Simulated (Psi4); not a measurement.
# One shape, several levels: triplet LiF

Wanted: a comparison of 6 runs (UHF/cc-pVTZ, U-r2SCAN/cc-pVTZ, UB3LYP/cc-pVTZ, UBLYP/cc-pVTZ, UCCSD/cc-pVTZ, UCCSD(T)/cc-pVTZ) of triplet LiF. 

The calculation is run with Psi4 1.11.

1 further run of the same task is left out (it didn't finish).

**What is known from experiment.**

These values describe the gas-phase molecule, not the rock-salt crystal, and are taken from reference works.

Molecular spectroscopy gives a harmonic wavenumber ωe of 910.3 cm⁻¹ and a rotational constant Be of 1.345 cm⁻¹ for the X ¹Σ⁺ ground state [9]. Both fit the common isotopologue ⁷Li¹⁹F; with ⁶Li the first would be about 6% higher and the second about 12% higher. The counterpart of ωe is a computed harmonic wavenumber, not an anharmonic fundamental.

For the structure, one compilation gives an equilibrium distance of 1.56 Å [7] and another a bond length of 1.564 Å [8]. The second figure also follows from Be with the masses of ⁷Li and ¹⁹F.

The electric dipole moment is given as 6.3 D [2], 6.33 D [3] and 21.11 × 10⁻³⁰ C m [1]. The last two are the same value in different units, to within rounding.

In thermochemistry, the bond energy is put at 135.8 kcal/mol [4], 138 kcal/mol [6] and 573 kJ/mol [5], the last falling between the other two. These energies refer to separation into neutral atoms, although the molecule is strongly ionic near its equilibrium distance. Their spread of about 2 kcal/mol makes them a coarse test of a calculation.

For the gas-phase reaction Li + HF → LiF + H, the energy change is −0.95 kcal/mol with zero-point energy included and +3.50 kcal/mol without it [10]. The sign changes because the stiff vibration of HF holds much more zero-point energy than that of LiF. A difference of bare electronic energies therefore belongs beside the positive value.

Sources

[1] a printed reference work, on ionic bonding in gas-phase alkali halide molecules
[2] a printed reference work, on supercell quantum mechanical methods for crystal defects
[3] a printed reference work, on bond lengths and dipole moments of small molecules
[4] a printed reference work, on bonding in heteronuclear diatomic molecules
[5] a printed reference work, on melting points, boiling points and bond dissociation energies
[6] a printed reference work, on polar covalence and bond energies of gaseous halides
[7] a printed reference work, on thermodynamic properties and molecular dipole moments tables
[8] a printed reference work, on calculated and experimental geometries of small molecules
[9] a printed reference work, on spectroscopic constants of diatomic molecules
[10] a printed reference work, on ab initio potential surface of lithium-hydrogen fluoride reaction

This is context; the session makes no direct comparison.

### Step 1. Starting point

LiF has 2 atoms, charge 0, and is taken as a triplet. SMILES of the parent species: `[Li][F]`. Geometry: relaxed at PBE0-D4/def2-TZVP. That shape belongs to the parent species and isn't relaxed for this state.

Bond lengths: Li1–F2 1.560 Å.

### Step 2. Energy and forces at UHF/cc-pVTZ (run 1)

calc.py reads:

```python
import psi4

psi4.set_memory('2200 MB')
psi4.set_num_threads(1)
psi4.set_output_file('run.log', False)

mol = psi4.geometry("""
0 3
Li    -0.664430     0.218370    -0.344950
F      0.664430    -0.218370     0.344950
units angstrom
symmetry c1
no_reorient
no_com
""")

psi4.set_options({
    'basis': 'cc-pVTZ',
    'reference': 'uhf',
    'puream': True,
    'e_convergence': 1e-09,
    'd_convergence': 1e-08,
    'scf_type': 'pk',
    'maxiter': 100,
})

E, wfn = psi4.gradient("hf", return_wfn=True)
psi4.oeprop(wfn, "WIBERG_LOWDIN_INDICES", "MAYER_INDICES", "MULLIKEN_CHARGES", title="HF")
print('gradient / Eh bohr^-1')
print(E.np.round(6))
print(f'energy = {wfn.energy():.10f} Eh')
```

The run is started by

```sh
$ python calc.py
```

run.log:

```text
[...]
  Running in c1 symmetry.
[...]
  Nuclear repulsion =    9.160769998843989
[...]
  Multiplicity = 3
[...]
  Nalpha       = 7
  Nbeta        = 5
[...]
    Number of basis functions: 60
[...]
   @UHF iter   1:  -106.79469423724508   -5.81608e-01   3.00952e-03 DIIS/ADIIS
[...]
   @UHF iter  11:  -106.80727912452909   -4.00746e-12   3.75657e-09 DIIS
[...]
   @S^2 Observed:                2.003451125E+00
[...]
    Orbital Energies [Eh]
    ---------------------
    Alpha Occupied:
       1A    -26.528544     2A     -2.482831     3A     -1.802853
       4A     -0.966445     5A     -0.870665     6A     -0.852838
       7A     -0.178438
    Alpha Virtual:
       8A      0.022466     9A      0.025207    10A      0.031540
      11A      0.116338    12A      0.120448    13A      0.122001
      14A      0.170671    15A      0.198046    16A      0.198187
      17A      0.208523    18A      0.215458    19A      0.243477
      20A      0.441547    21A      0.445769    22A      0.504794
      23A      0.505934    24A      0.507211    25A      0.519822
[...]
  @UHF Final Energy:  -106.80727912452909
   => Energetics <=
    Nuclear Repulsion Energy =              9.1607699988439890
    One-Electron Energy =                -166.0741639218608725
    Two-Electron Energy =                  50.1061147984877948
    Total Energy =                       -106.8072791245290887
  UHF NO Occupations:
  HONO-2 :    5  A 1.9986953
  HONO-1 :    6  A 1.0000000
[...]
 Multipole Moments:
 ------------------------------------------------------------------------------------
     Multipole            Electronic (a.u.)      Nuclear  (a.u.)        Total (a.u.)
 ------------------------------------------------------------------------------------
 L = 1.  Multiply by 2.5417464519 to convert [e a0] to [Debye]
 Dipole X            :         -6.3882376            7.5335444            1.1453068
 Dipole Y            :          2.0995431           -2.4759570           -0.3764138
 Dipole Z            :         -3.3165609            3.9111662            0.5946053
 Magnitude           :                                                    1.3442360
[...]
  -Total Gradient:
     Atom            X                  Y                   Z
    ------   -----------------  -----------------  -----------------
       1        0.061642528782    -0.020259288428     0.032002754697
       2       -0.061642528782     0.020259288428    -0.032002754697
[...]
  Mulliken Charges: (a.u.)
   Center  Symbol    Alpha    Beta     Spin     Total
       1    LI     2.04399  1.05188  0.99211 -0.09588
       2     F     4.95601  3.94812  1.00789  0.09588
   Total alpha =  7.00000, Total beta =  5.00000, Total charge = -0.00000
  Mayer Bond Indices:
  Total Bond Index:
  Irrep: 1 Size: 2 x 2
                 1                   2
[...]
```

On the terminal:

```text
gradient / Eh bohr^-1
[[ 0.061643 -0.020259  0.032003]
 [-0.061643  0.020259 -0.032003]]
energy = -106.8072791245 Eh
```

Run time: 9 s. Hardware: 1 thread of Intel Xeon at 2.50GHz (Skylake/Cascade Lake), shared host; peak memory 0.32 GiB.

### Step 3. Energy and forces at U-r2SCAN/cc-pVTZ (run 2)

fli.json reads:

```json
{
 "schema_name": "qcschema_input",
 "schema_version": 1,
 "molecule": {
  "schema_name": "qcschema_molecule",
  "schema_version": 2,
  "symbols": ["Li", "F"],
  "geometry": [-1.25559073, 0.41265949, -0.65186103, 1.25559073, -0.41265949, 0.65186103],
  "molecular_charge": 0,
  "molecular_multiplicity": 3,
  "fix_symmetry": "c1"
 },
 "driver": "gradient",
 "model": {
  "method": "r2scan",
  "basis": "cc-pVTZ"
 },
 "keywords": {
  "reference": "uks",
  "puream": true,
  "e_convergence": 1e-09,
  "d_convergence": 1e-08,
  "scf_type": "pk",
  "dft_radial_points": 99,
  "dft_spherical_points": 590,
  "maxiter": 100
 }
}
```

The run is started by

```sh
$ psi4 --qcschema fli.json -n 1 --memory 2200MB
```

stdout:

```text
[...]
  Running in c1 symmetry.
[...]
  Nuclear repulsion =    9.160769995074576
[...]
  Multiplicity = 3
[...]
  Nalpha       = 7
  Nbeta        = 5
[...]
    Number of basis functions: 60
[...]
   @UKS iter   1:  -107.16527410212265   -2.20163e-01   2.82762e-03 DIIS/ADIIS
[...]
   @UKS iter  21:  -107.17317736672564   -7.10543e-14   8.10349e-11 DIIS
[...]
   @S^2 Observed:                2.002163352E+00
[...]
    Orbital Energies [Eh]
    ---------------------
    Alpha Occupied:
       1A    -24.709302     2A     -1.950503     3A     -1.315245
       4A     -0.641582     5A     -0.555413     6A     -0.541846
       7A     -0.104459
    Alpha Virtual:
       8A     -0.042319     9A     -0.037643    10A     -0.015430
      11A      0.051913    12A      0.054127    13A      0.059104
      14A      0.089220    15A      0.107597    16A      0.107829
      17A      0.121158    18A      0.128435    19A      0.162470
      20A      0.308667    21A      0.312996    22A      0.375015
      23A      0.397421    24A      0.397541    25A      0.416578
[...]
  @UKS Final Energy:  -107.17317736672564
   => Energetics <=
    Nuclear Repulsion Energy =              9.1607699950745758
    One-Electron Energy =                -166.0726537845471853
    Two-Electron Energy =                  61.9341215950578317
    DFT Exchange-Correlation Energy =     -12.1954151723108719
    Empirical Dispersion Energy =           0.0000000000000000
    VV10 Nonlocal Energy =                  0.0000000000000000
    Total Energy =                       -107.1731773667256391
[...]
 Multipole Moments:
 ------------------------------------------------------------------------------------
     Multipole            Electronic (a.u.)      Nuclear  (a.u.)        Total (a.u.)
 ------------------------------------------------------------------------------------
 L = 1.  Multiply by 2.5417464519 to convert [e a0] to [Debye]
 Dipole X            :         -0.0000000            0.0000000           -0.0000000
 Dipole Y            :          0.0000000            0.0000000            0.0000000
 Dipole Z            :          0.4197327            0.6966421            1.1163749
 Magnitude           :                                                    1.1163749
[...]
  -Total Gradient:
     Atom            X                  Y                   Z
    ------   -----------------  -----------------  -----------------
       1       -0.000000000000     0.000000000000     0.073285812331
       2        0.000000000000    -0.000000000000    -0.073243594767
[...]
```

The result, in JSON:

```text
{
 "driver": "gradient",
 "model": {
  "method": "r2scan",
  "basis": "cc-pVTZ"
 },
 "success": true,
 "return_result": [-5.888177140022628e-14, 4.232506965613516e-15, 0.07328581233134478, 5.5401090174884785e-14, -4.9589286666841436e-14, -0.07324359476730424],
 "properties": {
  "calcinfo_nbasis": 60,
  "calcinfo_nmo": 60,
  "calcinfo_nalpha": 7,
  "calcinfo_nbeta": 5,
  "calcinfo_natom": 2,
  "nuclear_repulsion_energy": 9.160769995074576,
  "return_energy": -107.17317736672564,
  "return_gradient": [-5.888177140022628e-14, 4.232506965613516e-15, 0.07328581233134478, 5.5401090174884785e-14, -4.9589286666841436e-14, -0.07324359476730424],
  "scf_one_electron_energy": -166.07265378454719,
  "scf_two_electron_energy": 61.93412159505783,
  "scf_xc_energy": -12.195415172310872,
  "scf_dipole_moment": [-1.0524563175638474e-13, 3.2139884496438896e-16, 1.1163748546371608],
  "scf_total_energy": -107.17317736672564,
  "scf_total_gradient": [-5.888177140022628e-14, 4.232506965613516e-15, 0.07328581233134478, 5.5401090174884785e-14, -4.9589286666841436e-14, -0.07324359476730424],
  "scf_iterations": 21
 }
}
```

Run time: 46 s. Hardware: 1 thread of Intel Xeon at 2.50GHz (Skylake/Cascade Lake), shared host; peak memory 0.8 GiB.

Run 3 isn't shown in full; the table further down has it.

### Step 4. A single-point energy at UBLYP/cc-pVTZ (run 4)

fli.inp reads:

```
memory 2.2 GB

molecule system {
  0 3
  Li    -0.664430     0.218370    -0.344950
  F      0.664430    -0.218370     0.344950
  symmetry c1
}

set {
  basis                cc-pVTZ
  reference            uks
  puream               true
  e_convergence        1e-09
  d_convergence        1e-08
  scf_type             pk
  dft_radial_points    99
  dft_spherical_points 590
  maxiter              100
}

E, wfn = energy("blyp", return_wfn=True)
oeprop(wfn, "MULLIKEN_CHARGES", "LOWDIN_CHARGES", "MAYER_INDICES")
```

The run is started by

```sh
$ psi4 fli.inp fli.out -n 1
```

fli.out:

```text
[...]
  Running in c1 symmetry.
[...]
  Nuclear repulsion =    9.160769998843989
[...]
  Multiplicity = 3
[...]
  Nalpha       = 7
  Nbeta        = 5
[...]
    Number of basis functions: 60
[...]
   @UKS iter   1:  -107.20032720845795   -1.81344e-01   2.78529e-03 ADIIS/DIIS
[...]
   @UKS iter   9:  -107.20875407649433   -2.01794e-12   2.86209e-09 DIIS
[...]
   @S^2 Observed:                2.001250860E+00
[...]
    Orbital Energies [Eh]
    ---------------------
    Alpha Occupied:
       1A    -24.500999     2A     -1.901709     3A     -1.235079
       4A     -0.599570     5A     -0.528701     6A     -0.514974
       7A     -0.096898
    Alpha Virtual:
       8A     -0.040055     9A     -0.035259    10A     -0.023115
      11A      0.040366    12A      0.042843    13A      0.049810
      14A      0.081013    15A      0.105358    16A      0.105546
      17A      0.112310    18A      0.118401    19A      0.136319
      20A      0.275193    21A      0.278713    22A      0.340792
      23A      0.373240    24A      0.373333    25A      0.395618
[...]
  @UKS Final Energy:  -107.20875407649433
   => Energetics <=
    Nuclear Repulsion Energy =              9.1607699988439890
    One-Electron Energy =                -166.0519213235405687
    Two-Electron Energy =                  61.8955806398080455
    DFT Exchange-Correlation Energy =     -12.2131833916057957
    Empirical Dispersion Energy =           0.0000000000000000
    VV10 Nonlocal Energy =                  0.0000000000000000
    Total Energy =                       -107.2087540764943299
[...]
 Multipole Moments:
 ------------------------------------------------------------------------------------
     Multipole            Electronic (a.u.)      Nuclear  (a.u.)        Total (a.u.)
 ------------------------------------------------------------------------------------
 L = 1.  Multiply by 2.5417464519 to convert [e a0] to [Debye]
 Dipole X            :          0.0000000            0.0000000            0.0000000
 Dipole Y            :         -0.0000000            0.0000000           -0.0000000
 Dipole Z            :          0.2339660            0.6966421            0.9306081
 Magnitude           :                                                    0.9306081
[...]
  Mulliken Charges: (a.u.)
   Center  Symbol    Alpha    Beta     Spin     Total
       1    LI     2.08625  1.08525  1.00100 -0.17150
       2     F     4.91375  3.91475  0.99900  0.17150
   Total alpha =  7.00000, Total beta =  5.00000, Total charge = -0.00000
  Lowdin Charges: (a.u.)
   Center  Symbol    Alpha    Beta     Spin     Total
       1    LI     2.28272  1.24641  1.03630 -0.52913
       2     F     4.71728  3.75359  0.96370  0.52913
  Total alpha =  7.00000, Total beta =  5.00000, Total charge = -0.00000
[...]
```

Wall time 13 s (1 thread of Intel Xeon at 2.50GHz (Skylake/Cascade Lake), shared host); peak memory 0.52 GiB.

Run 5 isn't shown in full; the table further down has it.

### Step 5. The energy at UCCSD(T)/cc-pVTZ (run 6)

calc.in reads:

```
memory 2200 MB

molecule molecule1 {
  0 3
  Li    -1.25559073     0.41265949    -0.65186103
  F      1.25559073    -0.41265949     0.65186103
  units bohr
  symmetry c1
}

set {
  basis           cc-pVTZ
  reference       uhf
  puream          true
  e_convergence   1e-09
  d_convergence   1e-08
  scf_type        pk
  num_frozen_docc 1
  maxiter         100
}

e = energy("ccsd(t)")
```

The run is started by

```sh
$ psi4 -n 1 calc.in calc.out
```

calc.out:

```text
[...]
  Running in c1 symmetry.
[...]
  Nuclear repulsion =    9.160769995074576
[...]
  Multiplicity = 3
[...]
  Nalpha       = 7
  Nbeta        = 5
[...]
    Number of basis functions: 60
[...]
   @UHF iter   1:  -106.79469423732996   -5.81608e-01   3.00952e-03 ADIIS/DIIS
[...]
   @UHF iter  11:  -106.80727912461673   -4.06430e-12   3.75657e-09 DIIS
[...]
   @S^2 Observed:                2.003451125E+00
[...]
    Orbital Energies [Eh]
    ---------------------
    Alpha Occupied:
       1A    -26.528544     2A     -2.482831     3A     -1.802853
       4A     -0.966445     5A     -0.870665     6A     -0.852838
       7A     -0.178438
    Alpha Virtual:
       8A      0.022466     9A      0.025207    10A      0.031540
      11A      0.116338    12A      0.120448    13A      0.122001
      14A      0.170671    15A      0.198046    16A      0.198187
      17A      0.208523    18A      0.215458    19A      0.243477
      20A      0.441547    21A      0.445769    22A      0.504794
      23A      0.505934    24A      0.507211    25A      0.519822
[...]
  @UHF Final Energy:  -106.80727912461673
   => Energetics <=
    Nuclear Repulsion Energy =              9.1607699950745758
    One-Electron Energy =                -166.0741639150572837
    Two-Electron Energy =                  50.1061147953659756
    Total Energy =                       -106.8072791246167128
  UHF NO Occupations:
  HONO-2 :    5  A 1.9986953
  HONO-1 :    6  A 1.0000000
[...]
 Multipole Moments:
 ------------------------------------------------------------------------------------
     Multipole            Electronic (a.u.)      Nuclear  (a.u.)        Total (a.u.)
 ------------------------------------------------------------------------------------
 L = 1.  Multiply by 2.5417464519 to convert [e a0] to [Debye]
 Dipole X            :          0.0000000            0.0000000            0.0000000
 Dipole Y            :          0.0000000            0.0000000            0.0000000
 Dipole Z            :          0.6475939            0.6966421            1.3442360
 Magnitude           :                                                    1.3442360
[...]
      * MP2 total energy                      = -107.021066889436142
[...]
      * CCSD total energy                     = -107.035265405913336
[...]
      * CCSD(T) total energy                     = -107.039249308114549
[...]
```

Wall time 97 s (1 thread of Intel Xeon at 2.50GHz (Skylake/Cascade Lake), shared host); peak memory 0.41 GiB.

### Step 6. All runs side by side

```csv
run,level,properties,integration grid,energy (Eh),dipole moment (D),HOMO energy (eV),⟨S²⟩,wall time
1,UHF/cc-pVTZ,"(wiberg, mayer, mulliken)",–,-106.807279,3.42,-4.86,2.003,9 s
2,U-r2SCAN/cc-pVTZ,–,99 radial × 590 angular,-107.173177,2.84,-2.84,2.002,46 s
3,UB3LYP/cc-pVTZ,–,99 radial × 590 angular,-107.229560,2.55,-3.23,2.001,18 s
4,UBLYP/cc-pVTZ,"(mulliken, lowdin, mayer)",99 radial × 590 angular,-107.208754,2.37,-2.64,2.001,13 s
5,UCCSD/cc-pVTZ,–,–,-107.035265,–,-4.86,2.003,79 s
6,UCCSD(T)/cc-pVTZ,–,–,-107.039249,–,-4.86,2.003,97 s
```

### Step 7. What came out

| quantity | value |
| --- | --- |
| run 6: total energy | -107.03925 Eh |
| run 6: HOMO energy (Hartree–Fock orbitals) (highest over α and β) | -4.86 eV |
| run 6: LUMO energy (Hartree–Fock orbitals) (lowest over α and β) | -1.93 eV |
| run 6: correlation energy (1 core orbital frozen) | -232.0 mEh |
| run 6: (T) correction | -3.98 mEh |
| run 6: ⟨S²⟩ of the reference determinant | 2.003 |
| run 6: T1 diagnostic | 0.013 |

What this shows: Below the UHF energy at the same shape and in the same basis (cc-pVTZ): UCCSD -228.0 mEh; UCCSD(T) -232.0 mEh. Over runs 1, 2, 3, 4 the dipole moment (its size) runs from 2.37 D (UBLYP/cc-pVTZ) to 3.42 D (UHF/cc-pVTZ). Totals of different functionals can't be ranked against each other. All runs together took 4.4 min, the longest 97 s.
